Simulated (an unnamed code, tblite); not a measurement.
Experiment: gas-phase ionisation energy of CoH(CO)4 (C4HCoO4), 8.90 eV (first metal d band, e'). Source: a printed reference work on photoelectron and core-level spectra of metal carbonyls, original work of 1973.

Computed vertical ionisation energy of CoH(CO)4 (C₄HCoO₄). The state is a singlet with charge 0. The ion is a doublet. Geometry: r2SCAN-D4/def2-SVP. The unnamed code on 4 threads of Arm Neoverse V2 on a shared host (xTB through tblite); times are rough and summed over both states.

```csv
atom,x (Å),y (Å),z (Å)
Co1,-0.0549,0.0017,0.0385
H2,-1.2613,0.0388,0.8841
C3,1.4069,-0.0434,-0.9870
O4,2.3442,-0.0724,-1.6447
C5,-0.0848,1.7306,0.4431
O6,-0.1573,2.8369,0.7392
C7,-1.2592,-0.5797,-1.1300
O8,-2.0821,-0.9495,-1.8391
C9,0.4422,-1.1231,1.3198
O10,0.7063,-1.8399,2.1760
```

The xTB rows come from tblite.

```csv
level,wall time,ionisation energy (eV),computed − measured (eV)
GFN2-xTB,–,14.00,5.10
GFN1-xTB,–,15.72,6.82
PBE-D4/def2-TZVP,25 s,9.37,0.47
PBE0-D4/def2-TZVP,98 s,8.97,0.07
r2SCAN-D4/def2-TZVP (with forces),2.1 min,9.28,0.38
```

Closest: PBE0-D4/def2-TZVP. Raw xTB energies of ions are shifted by several eV. The computed values are electronic, without zero-point energy.
